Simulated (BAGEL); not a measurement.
# SiH4 (silane), step by step

We compute a single-point energy (HF/cc-pVDZ), then the energy (NEVPT2(2,2)/cc-pVDZ), then the energy (CASPT2(2,2)/cc-pVDZ) of SiH4 (silane). 

Program for the calculation: BAGEL 1.2.2.

1 further run of the same task is left out (set aside as unsound or not needed).

**What is known from experiment.**

All values here are for the gas-phase molecule and come from reference works, so they suit general comparison rather than fine tests. The Si–H bond length is given as 1.480 ± 0.005 Å [3], with 1.479 Å [1] and 1.481 Å [2] beside it.

The vibrational fundamentals include the symmetric stretch ν₁ (a₁) at 2187.0 cm⁻¹, the antisymmetric stretch ν₃ (t₂) at 2190.6 cm⁻¹ and the bend ν₄ (t₂) at 914.2 cm⁻¹ [7]. Anharmonicity puts the observed stretches roughly 80 cm⁻¹ below harmonic frequencies, far more than the gap between the two.

The standard enthalpy of formation of the gas is 34.3 kJ/mol [4]; another compilation gives 8.2 kcal/mol at 298.15 K [6], which is the same value within rounding. Relative to a static reaction energy from solid silicon and H₂, zero-point motion raises the enthalpy by about 20 kJ/mol, and thermal terms at room temperature lower it by about 10 kJ/mol.

The first ionisation energy is 11.00 ± 0.02 eV [10]. This corresponds to the adiabatic threshold; vertical ionisation lies more than 1 eV higher, because the cation distorts strongly from the tetrahedral shape.

For the Si 2p core level, Rydberg series limits in soft X-ray absorption lie at 107.2 eV (2p₃/₂) and 107.8 eV (2p₁/₂) [9]. The difference of 0.6 eV is the spin-orbit splitting. Photoelectron spectroscopy gives a Si 2p binding energy of 107.1 eV [12], slightly below both limits.

Gas-kinetic measurements give Arrhenius activation energies for hydrogen abstraction. For attack by CF₃ they are 4.9 kcal/mol with SiH₄ and 6.0 kcal/mol with SiD₄; for CH₃ they are 6.9 and 8.2 kcal/mol [8]. Deuteration thus raises the activation energy by 1.1 and 1.3 kcal/mol, in the direction expected from the lower zero-point energy of the Si–D bond. These are fitted rate parameters, not classical barrier heights.

The remaining values are less secure. The bend ν₂ (e) is listed at 974.6 cm⁻¹ [7], a little above the usual value of about 970 cm⁻¹. Stretching frequencies of 2180 cm⁻¹ (symmetric) and 2183 cm⁻¹ (antisymmetric) [1] are old and several cm⁻¹ too low. A formation enthalpy of 30.54 kJ/mol [5] is likewise an older figure, below the now usual 34 kJ/mol. The average dipole polarizability of 5.44 × 10⁻²⁴ cm³ [11] is unusually high, the usual value being about 4.8 × 10⁻²⁴ cm³.

Sources

[1] a printed reference work, on XH stretching frequencies of simple hydrides
[2] a printed reference work, on equilibrium geometries of small hydride molecules
[3] a printed reference work, on bond lengths and angles of inorganic molecules
[4] a printed reference work, on standard thermodynamic data of inorganic substances
[5] a printed reference work, on standard thermochemical data of inorganic and organic substances
[6] a printed reference work, on standard thermochemical properties of inorganic compounds
[7] a printed reference work, on vibrational frequencies of small polyatomic molecules
[8] a printed reference work, on gas-phase hydrogen abstraction by radicals from silanes
[9] a printed reference work, on synchrotron absorption and photoionization spectroscopy of molecules
[10] a printed reference work, on ionisation energies of gas-phase atoms and small molecules
[11] a printed reference work, on average electric dipole polarizabilities of molecules
[12] a printed reference work, on core-level binding energies from photoelectron spectroscopy

The runs below aren't set against these values.

### Step 1. Starting point

SiH4 has 5 atoms, charge 0, and is taken as a singlet. SMILES: `[SiH4]`. The Si1–H5 distance was set to 3.415 Å, away from the relaxed value. At this shape a bond of the SMILES string is far longer than usual.

Bond lengths: Si1–H2 1.485 Å, Si1–H3 1.485 Å, Si1–H4 1.485 Å. Angles: H2–Si1–H3 109.5°, H2–Si1–H4 109.5°, H3–Si1–H4 109.5°.

### Step 2. A single-point energy at HF/cc-pVDZ (density fitting with svp-jkfit) (run 1)

Contents of input.json:

```json
{ "bagel" : [

{
  "title" : "molecule",
  "basis" : "cc-pvdz.json",
  "df_basis" : "svp-jkfit",
  "angstrom" : true,
  "geometry" : [
    { "atom" : "Si", "xyz" : [      -0.609062,      -1.798975,       0.343237 ] },
    { "atom" : "H", "xyz" : [       0.358538,      -2.487375,       1.234237 ] },
    { "atom" : "H", "xyz" : [      -1.940062,      -1.754075,       0.999337 ] },
    { "atom" : "H", "xyz" : [      -0.714162,      -2.539275,      -0.939263 ] },
    { "atom" : "H", "xyz" : [       0.468500,       1.383800,      -0.264200 ] }
  ]
},

{
  "title" : "hf"
},

{
  "title" : "print",
  "file" : "orbitals.molden",
  "orbitals" : true
}

]}
```

The basis set cc-pVDZ is read from a file made from the Basis Set Exchange's data (not shown).

On the command line:

```console
$ BAGEL_NUM_THREADS=1 BAGEL input.json > input.out
```

Output:

```text
* using 1 threads per process

  ===============================================================
  ===============================================================

  *** Geometry ***

  { "atom" : "Si", "xyz" : [     -1.150960,     -3.399570,      0.648624 ] },
  { "atom" : "H", "xyz" : [      0.677539,     -4.700458,      2.332370 ] },
  { "atom" : "H", "xyz" : [     -3.666186,     -3.314721,      1.888473 ] },
  { "atom" : "H", "xyz" : [     -1.349571,     -4.798534,     -1.774950 ] },
  { "atom" : "H", "xyz" : [      0.885337,      2.615003,     -0.499266 ] },

  Number of auxiliary basis functions:      200

  Since a DF basis is specified, we compute 2- and 3-index integrals:
    o Being stored without compression. Storage requirement is 0.002 GB

  Number of basis functions:       38
  Number of electrons      :       18

    * METHOD: MOLECULE                             0.03

  *** RHF ***

  === Nuclear Repulsion ===
    18.1775533832

      * DIIS with orbital gradients will be used.

  === RHF iteration (cc-pvdz.json) ===
      0       -290.99246250          0.01206503           0.00
      1       -291.02715157          0.00558255           0.00
      2       -291.03358939          0.00173612           0.00
      3       -291.03446799          0.00012996           0.00
      4       -291.03447295          0.00003271           0.00
      5       -291.03447331          0.00000482           0.00
      6       -291.03447331          0.00000061           0.00
      7       -291.03447331          0.00000020           0.00
      8       -291.03447331          0.00000003           0.00
      9       -291.03447331          0.00000001           0.00
    * SCF iteration converged.

    * Permanent dipole moment:
           (    0.460551,     1.360344,    -0.259449) a.u.

    * METHOD: HF                                   0.06

    * METHOD: PRINT                                0.00

  ===============================================================
```

It took 0.22 s on 1 thread of Arm Neoverse V2, shared host.

### Step 3. The energy at NEVPT2(2,2)/cc-pVDZ (density fitting with svp-jkfit) (run 2)

Contents of nevpt2.json:

```json
{ "bagel": [

{
  "title": "molecule",
  "basis": "cc-pvdz.json",
  "df_basis": "svp-jkfit",
  "angstrom": "true",
  "geometry": [
    { "atom": "Si", "xyz": [   -0.609062,   -1.798975,    0.343237 ] },
    { "atom": "H", "xyz": [    0.358538,   -2.487375,    1.234237 ] },
    { "atom": "H", "xyz": [   -1.940062,   -1.754075,    0.999337 ] },
    { "atom": "H", "xyz": [   -0.714162,   -2.539275,   -0.939263 ] },
    { "atom": "H", "xyz": [    0.468500,    1.383800,   -0.264200 ] }
  ]
},
{ "title": "hf" },
{ "title": "casscf", "nstate": 1, "nact": 2, "nclosed": 8, "active": [9, 10], "maxiter": 200, "natocc": "true" },
{ "title": "nevpt2", "nstate": 1, "nact": 2, "nclosed": 8, "active": [9, 10], "maxiter": 200, "natocc": "true", "ncore": 5 },
{ "title": "print", "file": "orbitals.molden", "orbitals": "true" }

]}
```

The basis set cc-pVDZ is read from a file made from the Basis Set Exchange's data (not shown).

On the command line:

```console
$ BAGEL_NUM_THREADS=1 BAGEL nevpt2.json > nevpt2.out
```

Output:

```text
* using 1 threads per process

  ===============================================================
  ===============================================================

  *** Geometry ***

[... 29 lines left out ...]
    * SCF iteration converged.
[... 1 line left out ...]
    * Permanent dipole moment:
[... 27 lines left out ...]
    * Second-order optimization converged. *
[... 9 lines left out ...]
     * ci vector, state   0, <S^2> = 0.0000
[... 3 lines left out ...]
    * METHOD: CASSCF                               0.20

    * freezing 5 orbitals

  === DF-NEVPT2 calculation ===

    * 3-index integral transformation done
    * assembly done

      NEVPT2 correlation energy:   -0.0951503867      0.01

          (+0)     -0.0739171293
          (+0)'    -0.0030247001
          (+1)     -0.0037714279
          (+1)'    -0.0000000000
          (+2)     -0.0000605825
          (-1)     -0.0140144631
          (-1)'     0.0000000000
          (-2)     -0.0003620838

      NEVPT2 total energy:       -291.2242731285

    * METHOD: NEVPT2                               0.02

    * METHOD: PRINT                                0.00

  ===============================================================
```

It took 0.43 s on 1 thread of Arm Neoverse V2, shared host.

### Step 4. The energy at CASPT2(2,2)/cc-pVDZ (density fitting with svp-jkfit) (run 3)

Contents of caspt2.json:

```json
{ "bagel": [

{
  "title": "molecule",
  "basis": "cc-pvdz.json",
  "df_basis": "svp-jkfit",
  "angstrom": "true",
  "geometry": [
    { "atom": "Si", "xyz": [   -0.609062,   -1.798975,    0.343237 ] },
    { "atom": "H", "xyz": [    0.358538,   -2.487375,    1.234237 ] },
    { "atom": "H", "xyz": [   -1.940062,   -1.754075,    0.999337 ] },
    { "atom": "H", "xyz": [   -0.714162,   -2.539275,   -0.939263 ] },
    { "atom": "H", "xyz": [    0.468500,    1.383800,   -0.264200 ] }
  ]
},
{
  "title": "hf",
  "charge": 0
},
{
  "title": "casscf",
  "nstate": 1,
  "nact": 2,
  "nclosed": 8,
  "charge": 0,
  "active": [9, 10],
  "maxiter": 200,
  "natocc": "true"
},
{
  "title": "print",
  "file": "orbitals.molden",
  "orbitals": "true"
},
{
  "title": "smith",
  "method": "caspt2",
  "ms": "true",
  "xms": "true",
  "sssr": "true",
  "shift": 0.2,
  "shift_imag": "true",
  "ncore": 5
}

]}
```

The basis set cc-pVDZ is read from a file made from the Basis Set Exchange's data (not shown).

On the command line:

```console
$ BAGEL_NUM_THREADS=1 BAGEL caspt2.json > caspt2.out
```

Output:

```text
* using 1 threads per process

  ===============================================================
  ===============================================================

  *** Geometry ***

[... 31 lines left out ...]
    * Permanent dipole moment:
[... 37 lines left out ...]
     * ci vector, state   0, <S^2> = 0.0000
[... 21 lines left out ...]
       #      aibj      arbs      arbi      airj      risj      airs      arst      rist         Etot      error   time
[... 7 lines left out ...]
      ------------------------------------------------------------------------------------------------------------------

    * CASPT2 energy : state  0     -291.2267053886
        w/o shift correction       -291.2257304599
        reference weight              0.9570191148

    * METHOD: SMITH                                0.04

  ===============================================================
```

Run time: 0.46 s. Hardware: 1 thread of Arm Neoverse V2, shared host.

### Step 5. Summary of results

```
                                quantity          value
         run 1, HF/cc-pVDZ: total energy  -291.03447 Eh
        run 1, HF/cc-pVDZ: dipole moment         3.71 D
          run 1, HF/cc-pVDZ: HOMO energy       -7.84 eV
          run 1, HF/cc-pVDZ: LUMO energy       -1.25 eV
        run 1, HF/cc-pVDZ: HOMO–LUMO gap        6.58 eV
run 2, NEVPT2(2,2)/cc-pVDZ: total energy  -291.22427 Eh
run 3, CASPT2(2,2)/cc-pVDZ: total energy  -291.22671 Eh
```

What this shows: One bond (run 1, HF/cc-pVDZ) is far stretched, which a spin-restricted single reference describes badly; a broken-symmetry solution may lie lower.
